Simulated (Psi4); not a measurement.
# UOMP2/cc-pVTZ (density fitting for correlation) run of PH (SMILES [PH])

Aim: the energy change on altering one bond length of PH at UOMP2/cc-pVTZ (density fitting for correlation), from 2 runs. 

The calculation is run with Psi4 1.11.

2 further runs of the same task are left out: 1 that didn't finish, 1 set aside as unsound or not needed.

**What is known from experiment.**

The values here are for the free PH radical in the gas phase and its deuterated form PD, all taken from reference works. For the X ³Σ⁻ ground state, an equilibrium P–H bond length of 1.422 Å is tabulated [2]. Rotational analysis of the emission bands of ³¹P²H gives r₀ = 1.429 Å in the same state and 1.461 Å in the excited A ³Π state [3], so the bond lengthens by 0.032 Å on excitation. The r₀ values are effective lengths for the lowest vibrational level and include zero-point motion, which makes them longer than the equilibrium length by roughly 0.01 Å.

The rotational constants B₀, from the electronic emission spectrum, are 8.412 cm⁻¹ (X ³Σ⁻) and 8.025 cm⁻¹ (A ³Π) for ³¹P¹H, and 4.363 and 4.175 cm⁻¹ for the same two states of ³¹P²H [3]. Deuteration nearly halves B₀ because it almost doubles the reduced mass, while the drop from X to A in both isotopologues reflects the longer bond of the excited state. These constants also refer to the lowest vibrational level, and so lie slightly below the equilibrium constants.

The harmonic frequency ωₑ of the ground state is tabulated as 2380 cm⁻¹ [2], but this is an old value, and later measurements give about 2365 cm⁻¹. The electron affinity of the neutral radical is 1.03 eV [1].

Sources

[1] a printed reference work, on molecular dipole moments, polarizabilities and electron affinities
[2] a printed reference work, on ab initio calculations of small molecule properties
[3] a printed reference work, on spectroscopic constants of diatomic molecules

This is context; the session makes no direct comparison.

**1. The molecule**

The species is PH (2 atoms), meant as a triplet with charge 0. SMILES: `[PH]`. The shape is that of a PBE0-D4/def2-TZVP optimisation.

Bond lengths: P1–H2 1.428 Å.

**2. The energy at UOMP2/cc-pVTZ (density fitting for correlation)**

job.json reads:

```json
{
 "schema_name": "qcschema_input",
 "schema_version": 1,
 "molecule": {
  "schema_name": "qcschema_molecule",
  "schema_version": 2,
  "symbols": ["P", "H"],
  "geometry": [0.0, 0.0, -0.0276089, 0.0, 0.0, 2.67146803],
  "molecular_charge": 0,
  "molecular_multiplicity": 3,
  "fix_symmetry": "c1"
 },
 "driver": "energy",
 "model": {
  "method": "omp2",
  "basis": "cc-pVTZ"
 },
 "keywords": {
  "reference": "uhf",
  "puream": true,
  "e_convergence": 1e-09,
  "d_convergence": 1e-08,
  "scf_type": "pk",
  "num_frozen_docc": 5,
  "maxiter": 100
 }
}
```

Run with:

```
$ psi4 --qcschema job.json -n 1 --memory 1600MB
```

stdout:

```text
[...]
  Running in c1 symmetry.
[...]
  Nuclear repulsion =    5.557455526100918
[...]
  Multiplicity = 3
[...]
  Nalpha       = 9
  Nbeta        = 7
[...]
    Number of basis functions: 48
[...]
   @UHF iter   1:  -341.28150241547240   -6.04467e-01   2.79802e-03 DIIS/ADIIS
[...]
   @UHF iter  12:  -341.29769969667501   -7.95808e-13   2.74177e-09 DIIS
[...]
   @S^2 Observed:                2.027044270E+00
[...]
    Orbital Energies [Eh]
    ---------------------
    Alpha Occupied:
       1A    -79.968888     2A     -7.511689     3A     -5.413249
       4A     -5.413249     5A     -5.397732     6A     -0.849433
       7A     -0.473900     8A     -0.385622     9A     -0.385622
    Alpha Virtual:
      10A      0.146420    11A      0.284453    12A      0.388140
      13A      0.388140    14A      0.398777    15A      0.398777
      16A      0.407175    17A      0.407175    18A      0.408042
      19A      0.527024    20A      0.742590    21A      0.997716
      22A      0.997716    23A      1.273911    24A      1.489400
      25A      1.489400    26A      1.493866    27A      1.493866
[...]
  @UHF Final Energy:  -341.29769969667501
   => Energetics <=
    Nuclear Repulsion Energy =              5.5574555261009175
    One-Electron Energy =                -483.1806016045664478
    Two-Electron Energy =                 136.3254463817905275
    Total Energy =                       -341.2976996966750107
  UHF NO Occupations:
  HONO-2 :    7  A 1.9871349
  HONO-1 :    8  A 1.0000000
[...]
 Multipole Moments:
 ------------------------------------------------------------------------------------
     Multipole            Electronic (a.u.)      Nuclear  (a.u.)        Total (a.u.)
 ------------------------------------------------------------------------------------
 L = 1.  Multiply by 2.5417464519 to convert [e a0] to [Debye]
 Dipole X            :         -0.0000000            0.0000000           -0.0000000
 Dipole Y            :          0.0000000            0.0000000            0.0000000
 Dipole Z            :         -1.1270860            1.3381952            0.2111092
 Magnitude           :                                                    0.2111092
[...]
	Warning: cc_lambda option is changed to TRUE
	For this residual convergence, default PCG convergence is:     1.00e-07
[...]
	DF-SCS-MP2 Total Energy (a.u.)     :  -341.40601871626495
	DF-SOS-MP2 Total Energy (a.u.)     :  -341.40704921457802
[...]
	DF-SCS-OMP2 Total Energy (a.u.)    :  -341.40808277714092
	DF-SOS-OMP2 Total Energy (a.u.)    :  -341.40048120435722
	DF-SCS(N)-OMP2 Total Energy (a.u.) :  -341.33626558819759
[...]
	DF-OMP2 Total Energy (a.u.)        :  -341.40589393596429
[...]
```

The result, in JSON:

```text
{
 "driver": "energy",
 "model": {
  "method": "omp2",
  "basis": "cc-pVTZ"
 },
 "success": true,
 "return_result": -341.4058939359643,
 "properties": {
  "calcinfo_nbasis": 48,
  "calcinfo_nmo": 48,
  "calcinfo_nalpha": 9,
  "calcinfo_nbeta": 7,
  "calcinfo_natom": 2,
  "nuclear_repulsion_energy": 5.5574555261009175,
  "return_energy": -341.4058939359643,
  "scf_one_electron_energy": -483.18060160456645,
  "scf_two_electron_energy": 136.32544638179053,
  "scf_dipole_moment": [-3.4452995393325565e-15, 1.2835638513722957e-15, 0.2111091924965982],
  "scf_total_energy": -341.297699696675,
  "scf_iterations": 12,
  "mp2_same_spin_correlation_energy": -0.022143009192285883,
  "mp2_opposite_spin_correlation_energy": -0.08411501377154071,
  "mp2_singles_energy": 0.0,
  "mp2_doubles_energy": -0.10625802296382658,
  "mp2_correlation_energy": -0.10625802296380016,
  "mp2_total_energy": -341.4039577196388
 }
}
```

It took 9 s on 1 thread of Intel Xeon Platinum 8488C (Sapphire Rapids), shared host; peak memory 0.39 GiB.

**3. The distorted shape**

job.py reads:

```python
import psi4

psi4.set_memory(1600000000)
psi4.set_num_threads(1)
psi4.set_output_file('output.dat', False)

molecule = psi4.geometry("""
0 3
P
H 1 1.6425
units angstrom
symmetry c1
""")

psi4.set_options({
    'reference': 'uhf',
    'puream': True,
    'e_convergence': 1e-09,
    'd_convergence': 1e-08,
    'scf_type': 'pk',
    'num_frozen_docc': 5,
    'maxiter': 100,
})

e = psi4.energy('omp2/cc-pVTZ')
print(f'omp2/cc-pVTZ energy: {e:.10f} Eh')
```

Run with:

```
$ python job.py
```

output.dat:

```text
[...]
  Running in c1 symmetry.
[...]
  Nuclear repulsion =    4.832668590593609
[...]
  Multiplicity = 3
[...]
  Nalpha       = 9
  Nbeta        = 7
[...]
    Number of basis functions: 48
[...]
   @UHF iter   1:  -341.26589903515463   -6.75603e-01   2.73233e-03 DIIS/ADIIS
[...]
   @UHF iter  13:  -341.28266215858366   -9.09495e-13   2.78869e-09 DIIS
[...]
   @S^2 Observed:                2.026556671E+00
[...]
    Orbital Energies [Eh]
    ---------------------
    Alpha Occupied:
       1A    -79.986348     2A     -7.525605     3A     -5.427040
       4A     -5.427040     5A     -5.411617     6A     -0.829773
       7A     -0.447461     8A     -0.389310     9A     -0.389310
    Alpha Virtual:
      10A      0.111729    11A      0.305429    12A      0.386104
      13A      0.386104    14A      0.396364    15A      0.396364
      16A      0.400197    17A      0.404917    18A      0.404917
      19A      0.506210    20A      0.685466    21A      0.945564
      22A      0.945564    23A      1.256169    24A      1.484172
      25A      1.484172    26A      1.493883    27A      1.493883
[...]
  @UHF Final Energy:  -341.28266215858366
   => Energetics <=
    Nuclear Repulsion Energy =              4.8326685905936086
    One-Electron Energy =                -481.6455087037337535
    Two-Electron Energy =                 135.5301779545565068
    Total Energy =                       -341.2826621585836619
  UHF NO Occupations:
  HONO-2 :    7  A 1.9886154
  HONO-1 :    8  A 1.0000000
[...]
 Multipole Moments:
 ------------------------------------------------------------------------------------
     Multipole            Electronic (a.u.)      Nuclear  (a.u.)        Total (a.u.)
 ------------------------------------------------------------------------------------
 L = 1.  Multiply by 2.5417464519 to convert [e a0] to [Debye]
 Dipole X            :         -0.0000000            0.0000000           -0.0000000
 Dipole Y            :          0.0000000            0.0000000            0.0000000
 Dipole Z            :         -1.4674445            1.5388931            0.0714486
 Magnitude           :                                                    0.0714486
[...]
	Warning: cc_lambda option is changed to TRUE
	For this residual convergence, default PCG convergence is:     1.00e-07
[...]
	DF-SCS-MP2 Total Energy (a.u.)     :  -341.39270518410183
	DF-SOS-MP2 Total Energy (a.u.)     :  -341.39389359969641
[...]
	DF-SCS-OMP2 Total Energy (a.u.)    :  -341.39490811544147
	DF-SOS-OMP2 Total Energy (a.u.)    :  -341.38730312451577
	DF-SCS(N)-OMP2 Total Energy (a.u.) :  -341.32109746181413
[...]
	DF-OMP2 Total Energy (a.u.)        :  -341.39239142814120
[...]
```

Standard output:

```text
omp2/cc-pVTZ energy: -341.3923914281 Eh
```

It took 8.4 s on 1 thread of Intel Xeon Platinum 8488C (Sapphire Rapids), shared host; peak memory 0.39 GiB.

**4. Summary of results**

At UOMP2/cc-pVTZ (density fitting for correlation), 5 core orbitals frozen:

| quantity | value |
| --- | --- |
| first shape: total energy | -341.40589 Eh |
| first shape: HOMO energy (Hartree–Fock orbitals) (highest over α and β) | -10.49 eV |
| first shape: LUMO energy (Hartree–Fock orbitals) (lowest over α and β) | 1.33 eV |
| first shape: correlation energy (5 core orbitals frozen) | -108.2 mEh |
| first shape: ⟨S²⟩ of the reference determinant | 2.027 |
| distorted shape: total energy | -341.39239 Eh |
| distorted shape: HOMO energy (Hartree–Fock orbitals) (highest over α and β) | -10.59 eV |
| distorted shape: LUMO energy (Hartree–Fock orbitals) (lowest over α and β) | 1.27 eV |
| distorted shape: correlation energy (5 core orbitals frozen) | -109.7 mEh |
| distorted shape: ⟨S²⟩ of the reference determinant | 2.027 |
| energy change with the P1–H2 bond stretched from 1.428 to 1.643 Å | 0.367 eV |

What this shows: With the P1–H2 bond stretched from 1.428 to 1.643 Å the energy rises by 0.37 eV (8.5 kcal/mol). The first shape isn't relaxed at this level, so the change isn't measured from a minimum.
